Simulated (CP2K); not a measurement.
**MgF2 (SMILES [F][Mg][F]): MP2/cc-pVTZ**

What is the energy change on altering one bond length of MgF2 at MP2/cc-pVTZ? 

Program for the calculation: CP2K 2026.2.

2 further runs of the same task are left out: 2 that didn't finish.

**What is known from experiment.**

All the values below are compiled ones from reference works, and they serve as general checks rather than fine tests.

The standard enthalpy of formation of the gas from the elements is given as −723.5 kJ/mol [1]. An older compiled value, −182.9 kcal/mol at 298.15 K [2], is about 40 kJ/mol more negative. The first is the better reference, since it lies close to the modern value of about −174 kcal/mol and the second does not.

The mean Mg–F bond energy is listed as 131.3 kcal/mol [5]. This is half the energy of separating the molecule into atoms, not the energy needed to remove the first fluorine. It is also an old figure, some 8 kcal/mol above what modern thermochemistry gives.

The Mg–F bond length is 177 pm in the isolated molecule [6], an older value from electron diffraction at high temperature. It is suited only to a check to within a few picometres, and thermal motion makes it longer than the calculated equilibrium distance.

Two sets of vibrational frequencies refer to molecules held in a matrix. One, listed for a linear molecule, has the symmetric stretch at 550, the bend at 249 and the antisymmetric stretch at 842 cm⁻¹ [3]. The other, listed for a bent molecule, has 477, 240 and 840 cm⁻¹ [4]. The bent geometry, the 477 cm⁻¹ assignment and the assignment of the bend have all been disputed, so the antisymmetric stretch is the most useful of the three for comparison. Anharmonicity and the interaction with the matrix both tend to place its observed band below the harmonic frequency calculated for the free molecule.

Sources

[1] a printed reference work, on thermodynamic data and electrode potentials of magnesium compounds
[2] a printed reference work, on thermodynamic tables of gaseous halides and elements
[3] a printed reference work, on vibrational frequencies of triatomic metal halide molecules
[4] a printed reference work, on vibrational frequencies of triatomic metal halides
[5] a printed reference work, on polar covalence and bond energies of gaseous halides
[6] a printed reference work, on bonding and geometry of period 3 fluorides

The runs below aren't set against these values.

### 1 The system as given

MgF2 has 3 atoms, charge 0, and is taken as a singlet. As SMILES, `[F][Mg][F]`. Geometry: relaxed at PBE0-D4/def2-TZVP.

Bond lengths: F1–Mg2 1.746 Å, Mg2–F3 1.746 Å. Angles: F1–Mg2–F3 180.0°.

### 2 A single-point energy at MP2/cc-pVTZ

molecule.xyz

```xyz
3

F     -1.414800     0.734800    -0.700800
Mg    -0.003600    -0.021600    -0.004400
F      1.407500    -0.778000     0.691900
```

molecule.inp

```
&GLOBAL
  PROJECT_NAME molecule
  RUN_TYPE ENERGY
  PRINT_LEVEL MEDIUM
&END GLOBAL

&FORCE_EVAL
  METHOD Quickstep
  &DFT
    BASIS_SET_FILE_NAME ./cc_pvtz.basis
    POTENTIAL_FILE_NAME POTENTIAL
    &QS
      METHOD GAPW
      EPS_DEFAULT 1.0E-10
    &END QS
    &MGRID
      CUTOFF 280
      REL_CUTOFF 50
      NGRIDS 4
    &END MGRID
    # cluster boundary conditions
    &POISSON
      PERIODIC NONE
      POISSON_SOLVER MULTIPOLE
    &END POISSON
    # SCF settings
    &SCF
      SCF_GUESS ATOMIC
      EPS_SCF 1.0E-07
      MAX_SCF 150
      ADDED_MOS 3
      &DIAGONALIZATION
        ALGORITHM STANDARD
      &END DIAGONALIZATION
      &MIXING
        METHOD DIRECT_P_MIXING
        ALPHA 0.4
      &END MIXING
    &END SCF
    &XC
      &XC_FUNCTIONAL NONE
      &END XC_FUNCTIONAL
      &HF
        FRACTION 1
        &SCREENING
          EPS_SCHWARZ 1.0E-10
        &END SCREENING
        &MEMORY
          MAX_MEMORY 1050
        &END MEMORY
      &END HF
      &WF_CORRELATION
        &MP2
          METHOD DIRECT_CANONICAL
        &END MP2
        MEMORY 900
      &END WF_CORRELATION
    &END XC
    # extra output
    &PRINT
      &MOMENTS
        PERIODIC F
        REFERENCE COM
        MAX_MOMENT 1
      &END MOMENTS
      &MO ON
        ENERGIES T
        OCCUPATION_NUMBERS T
        NDIGITS 6
        &EACH
          QS_SCF 0
        &END EACH
        ADD_LAST NUMERIC
      &END MO
      &LOWDIN ON
      &END LOWDIN
      &HIRSHFELD OFF
      &END HIRSHFELD
      &MO_MOLDEN ON
        NDIGITS 8
      &END MO_MOLDEN
    &END PRINT
  &END DFT
  &SUBSYS
    # vacuum box
    &CELL
      ABC 12.2 10.9 10.8
      PERIODIC NONE
    &END CELL
    &TOPOLOGY
      COORD_FILE_NAME molecule.xyz
      COORD_FILE_FORMAT XYZ
      &CENTER_COORDINATES
      &END CENTER_COORDINATES
    &END TOPOLOGY
    &KIND F
      BASIS_SET cc-pVTZ
      POTENTIAL ALL
      LEBEDEV_GRID 194
      RADIAL_GRID 100
    &END KIND
    &KIND Mg
      BASIS_SET cc-pVTZ
      POTENTIAL ALL
      LEBEDEV_GRID 194
      RADIAL_GRID 100
    &END KIND
  &END SUBSYS
&END FORCE_EVAL
```

The run is started by

```
$ OMP_NUM_THREADS=1 cp2k.psmp molecule.inp > molecule.out
```

Log, cut to the lines that bear on the results:

```text
CP2K| version string:                                       CP2K version 2026.2
[...]
 GLOBAL| Method name                                                        CP2K
[...]
 GLOBAL| Run type                                                         ENERGY
[...]
 DFT| Spin restricted Kohn-Sham (RKS) calculation                            RKS
 DFT| Multiplicity                                                             1
[...]
 DFT| Charge                                                                   0
[...]
 QS| Method:                                                                GAPW
[...]
 QS| Density cutoff [a.u.]:                                                140.0
[...]
 QS| Relative density cutoff [a.u.]:                                        25.0
[...]
                             - Atoms:                                          3
[...]
                             - Spherical basis functions:                     94
[...]
 Number of electrons:                                                         30
[...]
     1 P_Mix/Diag. 0.40E+00   21.5     1.63770069      -398.2586903798 -3.98E+02
[...]
    18 DIIS/Diag.  0.15E-07    0.5     0.00000002      -398.7015420596 -1.14E-13
  *** SCF run converged in    18 steps ***
[...]
  Overlap energy of the core charge distribution:               0.00000000000000
  Self energy of the core charge distribution:               -401.69249918789251
  Core Hamiltonian energy:                                    -30.18551467608674
  Hartree energy:                                              44.32432970159068
  Exchange-correlation energy:                                  0.00000000000000
  Hartree-Fock Exchange energy:                               -36.43664495662949
[...]
                     Mulliken Population Analysis
 #  Atom  Element  Kind  Atomic population                           Net charge
       1     F        1          9.566150                             -0.566150
       2     Mg       2         10.867741                              1.132259
       3     F        1          9.566110                             -0.566110
 # Total charge                             30.000000                  0.000000
[...]
  Dipole moment [Debye]
    X=  0.3991455E-03 Y= -0.1586834E-04 Z=  0.3848616E-03  Total=      0.0005547
[...]
 ENERGY| Total FORCE_EVAL ( QS ) energy [hartree]           -399.302378638958089
[...]
```

It took 55 s on 1 thread of Arm Neoverse V1, shared host; peak memory 0.77 GiB.

### 3 The distorted shape, same level

calc.inp

```
&GLOBAL
  PROJECT calc
  RUN_TYPE ENERGY
  PRINT_LEVEL MEDIUM
&END GLOBAL

&FORCE_EVAL
  METHOD Quickstep
  &DFT
    BASIS_SET_FILE_NAME ./cc_pvtz.basis
    POTENTIAL_FILE_NAME POTENTIAL
    # Quickstep
    &QS
      METHOD GAPW
      EPS_DEFAULT 1.0E-10
    &END QS
    &MGRID
      CUTOFF 280
      REL_CUTOFF 50
      NGRIDS 4
    &END MGRID
    # no periodic images
    &POISSON
      PERIODIC NONE
      POISSON_SOLVER MULTIPOLE
    &END POISSON
    # SCF settings
    &SCF
      SCF_GUESS ATOMIC
      EPS_SCF 1.0E-07
      MAX_SCF 150
      ADDED_MOS 10
      &DIAGONALIZATION
        ALGORITHM STANDARD
      &END DIAGONALIZATION
      &MIXING
        METHOD DIRECT_P_MIXING
        ALPHA 0.4
      &END MIXING
    &END SCF
    &XC
      &XC_FUNCTIONAL NONE
      &END XC_FUNCTIONAL
      # exact exchange
      &HF
        FRACTION 1
        &SCREENING
          EPS_SCHWARZ 1.0E-10
        &END SCREENING
        &MEMORY
          MAX_MEMORY 1050
        &END MEMORY
      &END HF
      # correlation from orbitals
      &WF_CORRELATION
        &MP2
          METHOD DIRECT_CANONICAL
        &END MP2
        MEMORY 900
      &END WF_CORRELATION
    &END XC
    # extra output
    &PRINT
      &MOMENTS
        PERIODIC F
        REFERENCE COM
        MAX_MOMENT 1
      &END MOMENTS
      &MO ON
        ENERGIES T
        OCCUPATION_NUMBERS T
        NDIGITS 6
        &EACH
          QS_SCF 0
        &END EACH
        ADD_LAST NUMERIC
      &END MO
      &LOWDIN ON
      &END LOWDIN
      &HIRSHFELD OFF
      &END HIRSHFELD
      &MO_MOLDEN ON
        NDIGITS 8
      &END MO_MOLDEN
    &END PRINT
  &END DFT
  # structure
  &SUBSYS
    &CELL
      ABC 13.4 11.5 11.3
      PERIODIC NONE
    &END CELL
    &COORD
      F     -2.543725     1.339901    -1.257903
      Mg    -0.003600    -0.021600    -0.004400
      F      1.407500    -0.778000     0.691900
    &END COORD
    &TOPOLOGY
      &CENTER_COORDINATES
      &END CENTER_COORDINATES
    &END TOPOLOGY
    &KIND F
      BASIS_SET cc-pVTZ
      POTENTIAL ALL
      LEBEDEV_GRID 194
      RADIAL_GRID 100
    &END KIND
    &KIND Mg
      BASIS_SET cc-pVTZ
      POTENTIAL ALL
      LEBEDEV_GRID 194
      RADIAL_GRID 100
    &END KIND
  &END SUBSYS
&END FORCE_EVAL
```

The run is started by

```
$ OMP_NUM_THREADS=1 cp2k.psmp -i calc.inp > calc.out 2>&1
```

Log, cut to the lines that bear on the results:

```text
CP2K| version string:                                       CP2K version 2026.2
[...]
 GLOBAL| Method name                                                        CP2K
[...]
 GLOBAL| Run type                                                         ENERGY
[...]
 DFT| Spin restricted Kohn-Sham (RKS) calculation                            RKS
 DFT| Multiplicity                                                             1
[...]
 DFT| Charge                                                                   0
[...]
 QS| Method:                                                                GAPW
[...]
 QS| Density cutoff [a.u.]:                                                140.0
[...]
 QS| Relative density cutoff [a.u.]:                                        25.0
[...]
                             - Atoms:                                          3
[...]
                             - Spherical basis functions:                     94
[...]
 Number of electrons:                                                         30
[...]
     1 P_Mix/Diag. 0.40E+00   18.9     1.64044294      -397.9924187608 -3.98E+02
[...]
    22 DIIS/Diag.  0.73E-07    0.6     0.00000003      -398.5331853075 -2.27E-13
  *** SCF run converged in    22 steps ***
[...]
  Overlap energy of the core charge distribution:               0.00000000000000
  Self energy of the core charge distribution:               -401.69249918789251
  Core Hamiltonian energy:                                    -30.57308595858986
  Hartree energy:                                              44.72775446230744
  Exchange-correlation energy:                                  0.00000000000000
  Hartree-Fock Exchange energy:                               -36.31854779084707
[...]
                     Mulliken Population Analysis
 #  Atom  Element  Kind  Atomic population                           Net charge
       1     F        1          9.763914                             -0.763914
       2     Mg       2         10.696975                              1.303025
       3     F        1          9.539111                             -0.539111
 # Total charge                             30.000000                  0.000000
[...]
  Dipole moment [Debye]
    X=  0.5139432E+01 Y= -0.2758726E+01 Z=  0.2540831E+01  Total=      6.3624013
[...]
 ENERGY| Total FORCE_EVAL ( QS ) energy [hartree]           -399.141228956809357
[...]
```

Run time: 50 s. Hardware: 1 thread of Arm Neoverse V1, shared host; peak memory 0.82 GiB.

### 4 Outcome

At MP2/cc-pVTZ:

```
                                                                quantity          value
                                               first shape: total energy  -399.30238 Eh
    first shape: dipole moment (of the density that the program reports)         0.00 D
                        first shape: HOMO energy (Hartree–Fock orbitals)      -15.35 eV
                        first shape: LUMO energy (Hartree–Fock orbitals)        0.47 eV
                      first shape: HOMO–LUMO gap (Hartree–Fock orbitals)       15.81 eV
                                         first shape: correlation energy     -600.8 mEh
                                           distorted shape: total energy  -399.14123 Eh
distorted shape: dipole moment (of the density that the program reports)         6.36 D
                    distorted shape: HOMO energy (Hartree–Fock orbitals)      -10.63 eV
                    distorted shape: LUMO energy (Hartree–Fock orbitals)       -1.75 eV
                  distorted shape: HOMO–LUMO gap (Hartree–Fock orbitals)        8.88 eV
                                     distorted shape: correlation energy     -608.0 mEh
      energy change with the F1–Mg2 bond stretched from 1.746 to 3.143 Å       4.385 eV
```

**Reading.** With the F1–Mg2 bond stretched from 1.746 to 3.143 Å the energy rises by 4.39 eV (101 kcal/mol). The first shape isn't relaxed at this level, so the change isn't measured from a minimum.
